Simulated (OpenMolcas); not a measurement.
**One shape, several levels: SiH (SMILES [SiH])**

We compute a comparison of 3 runs (UB3LYP/6-311G, ROMP2/6-311G, ROCCSD(T)/6-311G) of SiH. 

The results are computed with OpenMolcas 26.06.

**What is known from experiment.**

Silylidyne, SiH: measured properties of the free radical

All values refer to the gas-phase diatomic molecule and, apart from the plasma measurement, describe its ground state. All are taken from reference works.

Electronic spectroscopy gives the rotational constant of the X ²Π state, B_e = 7.500 cm⁻¹ [5]. For ²⁸SiH this constant corresponds to the compiled bond lengths, which are 1.520 Å [2] and 1.521 Å [3].

For the vibration, molecular spectroscopy gives a harmonic wavenumber ω_e of 2045 cm⁻¹ for ²⁸SiH [4], while another compilation has 2041.8 cm⁻¹ [2]. Both are harmonic constants, so they compare directly with a calculated harmonic frequency and not with an anharmonic fundamental.

Laser-induced fluorescence detects the radical in silane or disilane plasmas, where it is excited from X ²Π to A ²Δ at 413 nm [6]. This corresponds to a photon energy of about 3.0 eV.

The compiled dissociation energy D₀ is 3.06 eV [4]. It is counted from the lowest vibrational level, so a well depth calculated without zero-point energy should be larger by roughly 0.13 eV, which far exceeds the last digit quoted.

Compiled thermochemical data give an enthalpy of formation from the elements of 376.6 ± 8.4 kJ/mol at 298 K [1]. That uncertainty, nearly 0.1 eV, limits how closely the value can test a calculated energy.

Sources

[1] a printed reference work, on enthalpies of formation of free radicals
[2] a printed reference work, on ab initio calculations of small molecule properties
[3] a printed reference work, on bond force constants and lengths of diatomic molecules
[4] a printed reference work, on spectroscopic constants of diatomic molecules
[5] a printed reference work, on spectroscopic constants of diatomic molecules
[6] a printed reference work, on laser-induced fluorescence detection of plasma species

This is context; the session makes no direct comparison.

### Step 1. The structure to begin with

The species is SiH (2 atoms), meant as a doublet with charge 0. As SMILES, `[SiH]`. The Si1–H2 distance was set to 2.275 Å, away from the relaxed value.

### Step 2. A single-point energy at UB3LYP/6-311G (run 1)

mol.inp reads:

```
* HSi Kohn-Sham DFT

&GATEWAY
  BasLib=$CurrDir
  Coord
  2
  angstrom
  Si       0.000000       0.000000      -0.758240
  H        0.000000       0.000000       1.516560
  Basis=6-311G
  Group=NoSym

&SEWARD
  GridInput
  Grid=UltraFine
  End of Grid

&SCF
  UHF
  Spin=2
  KSDFT=B3LYP
  Thresholds=1e-10 1e-07 1e-07 1e-05
  PrOrbitals=1 1
```

The basis set 6-311G is read from a file made from the Basis Set Exchange's data (not shown).

Command:

```bash
$ export MOLCAS_MEM=1860
$ pymolcas mol.inp > mol.log
```

What it wrote:

```text
--- Start Module: gateway ---
[...]
--- Stop Module: gateway /rc=_RC_ALL_IS_WELL_ ---
--- Start Module: seward ---
[...]
      Basis functions           24
--- Stop Module: seward /rc=_RC_ALL_IS_WELL_ ---
--- Start Module: scf ---
[...]
       Convergence after  13 Iterations
[...]
::    Total KS-DFT energy                            -289.9530529872
[...]
      Total spin, S                                     0.5076645981
[...]
      Total electronic charge=   15.000000
      Total            charge=   -0.000000
[...]
      Dipole Moment (debye):
      Origin of the operator (angstrom)=    0.0000    0.0000   -0.6791
                   X=  1.0094E-15               Y=  1.1608E-16               Z= -1.8969E+00           Total=  1.8969E+00
      Quadrupole Moment (debye*angstrom):
[...]
--- Stop Module: scf /rc=_RC_ALL_IS_WELL_ ---
[...]
```

Run time: 4.5 s. Hardware: 1 thread of Arm Neoverse V1, shared host; peak memory 0.37 GiB.

### Step 3. The energy at ROMP2/6-311G (run 2)

mol.inp reads:

```
>>> EXPORT MOLCAS_PRINT=2

&GATEWAY
 BasLib
 $CurrDir
 Coord
 2
 angstrom
 Si       0.000000       0.000000      -0.758240
 H        0.000000       0.000000       1.516560
 Basis
 6-311G
 Group
 NoSym

&SEWARD

&SCF
 UHF
 Spin
 2
 Thresholds
 1e-10 1e-07 1e-07 1e-05
 PrOrbitals
 1 1

&RASSCF
 FileOrb
 $Project.UnaOrb
 Spin
 2
 Nactel
 1 0 0
 Inactive
 7
 Ras2
 1
 OutOrbitals
 Canonical
 OrbListing
 Nothing

&CASPT2
 IPEA
 0.0
 Frozen
 5
```

The basis set 6-311G is read from a file made from the Basis Set Exchange's data (not shown).

Command:

```bash
$ export MOLCAS_MEM=1860
$ pymolcas mol.inp > mol.log
```

What it wrote:

```text
--- Start Module: gateway ---
[...]
--- Stop Module: gateway /rc=_RC_ALL_IS_WELL_ ---
[...]
      Basis functions           24
[...]
       Convergence after  28 Iterations
[...]
::    Total SCF energy                               -289.3652096981
[...]
      Total spin, S                                     0.7172920391
[...]
--- Start Module: rasscf ---
[...]
      Number of active orbitals                  1
[...]
      Spin quantum number                      0.5
[...]
      Active orbitals                            1
[...]
      Number of CSFs                             1
[...]
      Number of root(s) required                 1
[...]
      Convergence after 10 iterations
[...]
      printout of CI-coefficients larger than  0.05 for root  1
      energy=    -289.353523
      conf/sym  1     Coeff  Weight
             1  u   1.00000 1.00000
      Natural orbitals and occupation numbers for root  1
      sym 1:   1.000000
      ************************************************************************************************************************
      *                                                    Final results                                                     *
[...]
::    RASSCF root number  1 Total energy:   -289.35352327
[...]
      Total electronic charge=   15.000000
      Total            charge=   -0.000000
[...]
      Dipole Moment (debye):
      Origin of the operator (angstrom)=    0.0000    0.0000   -0.6791
                   X=  4.9863E-08               Y= -4.0164E-08               Z= -2.3829E+00           Total=  2.3829E+00
      Quadrupole Moment (debye*angstrom):
[...]
--- Stop Module: rasscf /rc=_RC_ALL_IS_WELL_ ---
--- Start Module: caspt2 ---
[...]
 ###    WARNING: User changed nr of frozen orbitals.                         ###
 ###############################################################################
[...]
      E2 (Variational):          -0.0417050370
      Total energy:            -289.3952283098
[...]
      Reference weight:           0.96567
[...]
::    CASPT2 Root  1     Total energy:   -289.39522831
[...]
--- Stop Module: caspt2 /rc=_RC_ALL_IS_WELL_ ---
[...]
```

Wall time 2.9 s (1 thread of Arm Neoverse V1, shared host); peak memory 0.37 GiB.

### Step 4. The energy at ROCCSD(T)/6-311G (run 3)

mol.inp reads:

```
>>> EXPORT MOLCAS_PRINT=2
&GATEWAY
BasLib
$CurrDir
Coord
2
angstrom
Si       0.000000       0.000000      -0.758240
H        0.000000       0.000000       1.516560
Basis
6-311G
Group
NoSym
&SEWARD
&SCF
UHF
Spin
2
Thresholds
1e-10 1e-07 1e-07 1e-05
PrOrbitals
1 1
&RASSCF
FileOrb
$Project.UnaOrb
Spin
2
Nactel
1 0 0
Inactive
7
Ras2
1
OutOrbitals
Canonical
OrbListing
Nothing
&MOTRA
JobIph
Frozen
5
&CCSDT
CCT
Triples
3
Iterations
80
Accuracy
1e-08
Extrapolation
5 4
```

The basis set 6-311G is read from a file made from the Basis Set Exchange's data (not shown).

Command:

```bash
$ export MOLCAS_MEM=1860
$ pymolcas mol.inp > mol.log
```

What it wrote:

```text
--- Start Module: gateway ---
[...]
--- Stop Module: gateway /rc=_RC_ALL_IS_WELL_ ---
[...]
      Basis functions           24
[...]
       Convergence after  28 Iterations
[...]
::    Total SCF energy                               -289.3652096981
[...]
      Total spin, S                                     0.7172920391
[...]
      Number of active orbitals                  1
[...]
      Spin quantum number                      0.5
[...]
      Active orbitals                            1
[...]
      Number of CSFs                             1
[...]
      Number of root(s) required                 1
[...]
      Convergence after 10 iterations
[...]
      printout of CI-coefficients larger than  0.05 for root  1
      energy=    -289.353523
      conf/sym  1     Coeff  Weight
             1  u   1.00000 1.00000
      Natural orbitals and occupation numbers for root  1
      sym 1:   1.000000
      ************************************************************************************************************************
      *                                                    Final results                                                     *
[...]
::    RASSCF root number  1 Total energy:   -289.35352327
[...]
      Total electronic charge=   15.000000
      Total            charge=   -0.000000
[...]
      Dipole Moment (debye):
      Origin of the operator (angstrom)=    0.0000    0.0000   -0.6791
                   X=  4.9863E-08               Y= -4.0164E-08               Z= -2.3829E+00           Total=  2.3829E+00
      Quadrupole Moment (debye*angstrom):
[...]
--- Start Module: motra ---
[...]
      *** WARNING: Default frozen orbitals is overwritten by user input.
      *** Default values:   2
[...]
--- Stop Module: motra /rc=_RC_ALL_IS_WELL_ ---
--- Start Module: ccsdt ---
[...]
      Convergence after                    24  Iterations
      Total energy (diff) :    -289.41977730      -0.00000001
[...]
 METHOD                       : CCSD+T(CCSD)+<T3(1)WT1>+<T3(1)UT2> = CCSD(T)
[...]
       CCSD     =      -289.4197772978962
[...]
--- Stop Module: ccsdt /rc=_RC_ALL_IS_WELL_ ---
[...]
```

It took 3 s on 1 thread of Arm Neoverse V1, shared host; peak memory 0.37 GiB.

### Step 5. All runs side by side

| run | level | integration grid | frozen core orbitals | energy (Eh) | wall time |
| --- | --- | --- | --- | --- | --- |
| 1 | UB3LYP/6-311G | UltraFine | – | -289.953053 | 4.5 s |
| 2 | ROMP2/6-311G | – | 5 | -289.395228 | 2.9 s |
| 3 | ROCCSD(T)/6-311G | – | 5 | -289.420759 | 3 s |

### Step 6. Outcome

| quantity | value |
| --- | --- |
| run 3: total energy | -289.42076 Eh |
| run 3: (T) correction | -0.98 mEh |

All runs together took 10 s, the longest 4.5 s.
